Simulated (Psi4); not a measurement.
# MP3/6-311+G(d,p) run of PF3 (phosphorus trifluoride)

What is the energy change on altering one bond length of PF3 (phosphorus trifluoride) at MP3/6-311+G**? 

The calculation is run with Psi4 1.11.

1 further run of the same task is left out (set aside as unsound or not needed).

**Experimental background.**

These values describe the free PF₃ molecule in the gas phase, a pyramidal symmetric top, and all come from reference works. The rotational constant for the axes perpendicular to the symmetry axis (A = B) is 7819.9 MHz, compiled from rotational spectroscopy [5]. Another compilation gives 0.260847 cm⁻¹ [4], which on conversion agrees to about 0.1 MHz.

All four fundamentals appear in two compilations each. The symmetric stretch ν₁ (A₁) is put at 893.2 cm⁻¹ [2] and 892 cm⁻¹ [3], and the symmetric bend ν₂ (A₁) at 486.5 cm⁻¹ [2] and 487 cm⁻¹ [3]. The degenerate stretch ν₃ (E) is put at 858.4 cm⁻¹ [2] and 860 cm⁻¹ [1], and the degenerate bend ν₄ (E) at 345.6 cm⁻¹ [2] and 344 cm⁻¹ [1]. Within each pair the difference is below 2 cm⁻¹. Because these are observed fundamentals, harmonic wavenumbers calculated for the static molecule should lie higher, by roughly 10 cm⁻¹ for the stretches.

The dipole moment is given as 1.03 D [9] and 1.0 D [7]. For the geometry, one work gives a P–F length of 157 pm and an F–P–F angle of 97.7° [6]. Another gives a length of 1.56 Å, from gas electron diffraction or microwave work [8].

The first ionisation energy is 12.30 eV [13]. This matches the vertical energy usually reported for PF₃; the adiabatic energy is lower. The electron affinity is given as −1 eV [13], the negative sign meaning that the anion lies above the neutral molecule and a free electron.

The enthalpy of formation is less settled. The standard value for the gas is given as −958.4 kJ/mol [10], whereas other compilations have about −919 kJ/mol. A value of −944.8 kJ/mol, derived from the reaction of CaF₂ with PCl₃ [12], is 13.6 kJ/mol less negative than the first. An older value for the ideal gas, formed from the elements at 0 K, is −224.0 ± 0.9 kcal/mol [11]. Any comparison must use the same reference form of phosphorus, since red phosphorus lies below white by roughly 18 kJ/mol per mole of atoms.

Three geometric values are doubtful. A P–F length of 1.54 Å [7] is an old value and is short against the usual 1.57 Å. The accompanying F–P–F angle of 104° [7] is also old and is clearly too wide, the usual angle being about 97.8°. An angle of 96.9°, from gas electron diffraction or microwave work [8], is much closer but still slightly low, and later gas-phase work favours the larger angle.

Sources

[1] a printed reference work, on vibrational frequencies and rotational constants of small molecules
[2] a printed reference work, on vibrational frequencies of pyramidal inorganic molecules and ions
[3] a printed reference work, on rotational constants, vibrational frequencies and rotation barriers of molecules
[4] a printed reference work, on rotational constants and geometries of four-atomic molecules
[5] a printed reference work, on rotational energy levels of symmetric rotor molecules
[6] a printed reference work, on bonding and geometry of period 3 fluorides
[7] a printed reference work, on dipole moments and bond data of small molecules
[8] a printed reference work, on shapes of AB3 molecules and bond angles
[9] a printed reference work, on dielectric and dipole properties of inorganic substances
[10] a printed reference work, on standard thermodynamic properties of inorganic substances
[11] a printed reference work, on enthalpies of formation of small gas molecules
[12] a printed reference work, on thermochemistry and electrode potentials of phosphorus compounds
[13] a printed reference work, on absolute electronegativity and hardness of atoms and ligands

The runs below aren't set against these values.

## (1) The molecule

PF3: 4 atoms, total charge 0, spin state singlet. SMILES: `FP(F)F`. Geometry: relaxed at PBE0-D4/def2-TZVP.

Bond lengths: F1–P2 1.572 Å, P2–F3 1.572 Å, P2–F4 1.572 Å. Angles: F1–P2–F3 97.6°, F1–P2–F4 97.6°, F3–P2–F4 97.6°.

## (2) The energy at MP3/6-311+G(d,p)

Input file run.py:

```python
import psi4

psi4.set_memory(1600000000)
psi4.set_num_threads(1)
psi4.set_output_file('run.log', False)

molecule = psi4.geometry("""
0 1
F      0.834400    -0.663200     0.874500
P     -0.297500     0.314600     0.392300
F     -1.061900    -0.696500    -0.536900
F      0.525000     1.045200    -0.730000
units angstrom
symmetry c1
no_reorient
no_com
""")

psi4.set_options({
    'basis': '6-311+G**',
    'puream': True,
    'e_convergence': 1e-09,
    'd_convergence': 1e-08,
    'scf_type': 'pk',
    'num_frozen_docc': 8,
    'mp_type': 'conv',
})

result = psi4.energy('mp3', molecule=molecule)
print(f'mp3 energy: {result:.10f} Eh')
for k, v in sorted(psi4.core.scalar_variables().items()):
    print(f'{k:45s} {v:18.10f}')
```

Command:

```
python run.py
```

run.log (excerpt; [...] marks lines left out):

```text
[...]
  Running in c1 symmetry.
[...]
  Nuclear repulsion =  190.762092500676346
[...]
  Multiplicity = 1
[...]
  Nalpha       = 21
  Nbeta        = 21
[...]
    Number of basis functions: 96
[...]
   @RHF iter   1:  -639.15045913609356   -5.36871e-01   5.15758e-03 ADIIS/DIIS
[...]
   @RHF iter  11:  -639.22996017533046   -1.47793e-12   2.99911e-09 DIIS
[...]
    Orbital Energies [Eh]
    ---------------------
    Doubly Occupied:
       1A    -80.146175     2A    -26.350403     3A    -26.350394
       4A    -26.350370     5A     -7.673684     6A     -5.566927
       7A     -5.566926     8A     -5.563839     9A     -1.705260
      10A     -1.649223    11A     -1.649199    12A     -0.932458
      13A     -0.800495    14A     -0.800489    15A     -0.777231
      16A     -0.731550    17A     -0.731548    18A     -0.686491
      19A     -0.686481    20A     -0.674010    21A     -0.475642
[...]
  @RHF Final Energy:  -639.22996017533046
   => Energetics <=
    Nuclear Repulsion Energy =            190.7620925006763457
    One-Electron Energy =               -1268.2465169116376273
    Two-Electron Energy =                 438.2544642356308486
    Total Energy =                       -639.2299601753304614
[...]
 Multipole Moments:
 ------------------------------------------------------------------------------------
     Multipole            Electronic (a.u.)      Nuclear  (a.u.)        Total (a.u.)
 ------------------------------------------------------------------------------------
 L = 1.  Multiply by 2.5417464519 to convert [e a0] to [Debye]
 Dipole X            :          3.0421272           -3.3731611           -0.3310340
 Dipole Y            :         -3.2185417            3.5687478            0.3502061
 Dipole Z            :         -4.0095677            4.4463366            0.4367689
 Magnitude           :                                                    0.6503806
[...]
	SCS-MP2 Total Energy (a.u.)        :  -639.93660741662268
	SOS-MP2 Total Energy (a.u.)        :  -639.92334136142324
[...]
	SOS-PI-MP2 Total Energy (a.u.)     :  -639.97667837573806
[...]
	MP2 Total Energy (a.u.)            :  -639.96313952702144
[...]
	SCS-MP3 Total Energy (a.u.)        :  -639.93401283161961
[...]
	MP3 Total Energy (a.u.)            :  -639.95276118700906
[...]
```

Run time: 6.6 s. Hardware: 1 thread of Intel Xeon 6975P-C (Granite Rapids), shared host; peak memory 0.71 GiB.

## (3) The distorted shape at the same level

Input file f3p.inp:

```
memory 1.6 GB

molecule m {
  F      0.79959604    -1.94361922     2.71304200
  P     -1.33938496    -0.09584502     1.80181607
  F     -2.78389161    -2.00654710     0.04588255
  F      0.99210622     1.97514175    -1.37950007
  units au
  symmetry c1
}

set basis 6-311+G**
set reference rhf
set puream true
set e_convergence 1e-09
set d_convergence 1e-08
set scf_type pk
set num_frozen_docc 8
set mp_type conv

energy("mp3")
print_variables()
```

Command:

```
psi4 -i f3p.inp -o f3p.out -n 1
```

f3p.out (excerpt; [...] marks lines left out):

```text
[...]
  Running in c1 symmetry.
[...]
  Nuclear repulsion =  167.921158510690418
[...]
  Multiplicity = 1
[...]
  Nalpha       = 21
  Nbeta        = 21
[...]
    Number of basis functions: 96
[...]
   @RHF iter   1:  -638.93920819317327   -9.51235e-01   6.60653e-03 ADIIS/DIIS
[...]
   @RHF iter  13:  -639.10394404163878   -1.47793e-12   7.06306e-09 DIIS
[...]
    Orbital Energies [Eh]
    ---------------------
    Doubly Occupied:
       1A    -80.230776     2A    -26.412512     3A    -26.412481
       4A    -26.194715     5A     -7.753817     6A     -5.645711
       7A     -5.644070     8A     -5.642446     9A     -1.742576
      10A     -1.703496    11A     -1.422928    12A     -0.966485
      13A     -0.836786    14A     -0.813804    15A     -0.797125
      16A     -0.754660    17A     -0.735992    18A     -0.615378
      19A     -0.529633    20A     -0.529405    21A     -0.481681
[...]
  @RHF Final Energy:  -639.10394404163878
   => Energetics <=
    Nuclear Repulsion Energy =            167.9211585106904181
    One-Electron Energy =               -1222.3172550745662193
    Two-Electron Energy =                 415.2921525222369610
    Total Energy =                       -639.1039440416387833
[...]
 Multipole Moments:
 ------------------------------------------------------------------------------------
     Multipole            Electronic (a.u.)      Nuclear  (a.u.)        Total (a.u.)
 ------------------------------------------------------------------------------------
 L = 1.  Multiply by 2.5417464519 to convert [e a0] to [Debye]
 Dipole X            :         -1.1829347           -0.2136875           -1.3966223
 Dipole Y            :         -0.7634323            0.1191671           -0.6442652
 Dipole Z            :          1.6075737            0.2843096            1.8918833
 Magnitude           :                                                    2.4382071
[...]
	SCS-MP2 Total Energy (a.u.)        :  -639.84040514268861
	SOS-MP2 Total Energy (a.u.)        :  -639.82728159172598
[...]
	SOS-PI-MP2 Total Energy (a.u.)     :  -639.88292294173266
[...]
	MP2 Total Energy (a.u.)            :  -639.86665224461410
[...]
	SCS-MP3 Total Energy (a.u.)        :  -639.83446516220420
[...]
	MP3 Total Energy (a.u.)            :  -639.84289232267645
[...]
```

Wall time 6.9 s (1 thread of Intel Xeon 6975P-C (Granite Rapids), shared host); peak memory 0.71 GiB.

## (4) Summary of results

At MP3/6-311+G**, 8 core orbitals frozen:

```
                                                         quantity          value
                                        first shape: total energy  -639.95276 Eh
                 first shape: HOMO energy (Hartree–Fock orbitals)      -12.94 eV
                 first shape: LUMO energy (Hartree–Fock orbitals)        1.69 eV
               first shape: HOMO–LUMO gap (Hartree–Fock orbitals)       14.63 eV
         first shape: correlation energy (8 core orbitals frozen)     -722.8 mEh
                                    distorted shape: total energy  -639.84289 Eh
             distorted shape: HOMO energy (Hartree–Fock orbitals)      -13.11 eV
             distorted shape: LUMO energy (Hartree–Fock orbitals)       -0.83 eV
           distorted shape: HOMO–LUMO gap (Hartree–Fock orbitals)       12.28 eV
     distorted shape: correlation energy (8 core orbitals frozen)     -738.9 mEh
energy change with the P2–F4 bond stretched from 1.572 to 2.357 Å       2.990 eV
```

**Reading.** With the P2–F4 bond stretched from 1.572 to 2.357 Å the energy rises by 2.99 eV (69 kcal/mol). The first shape isn't relaxed at this level, so the change isn't measured from a minimum.
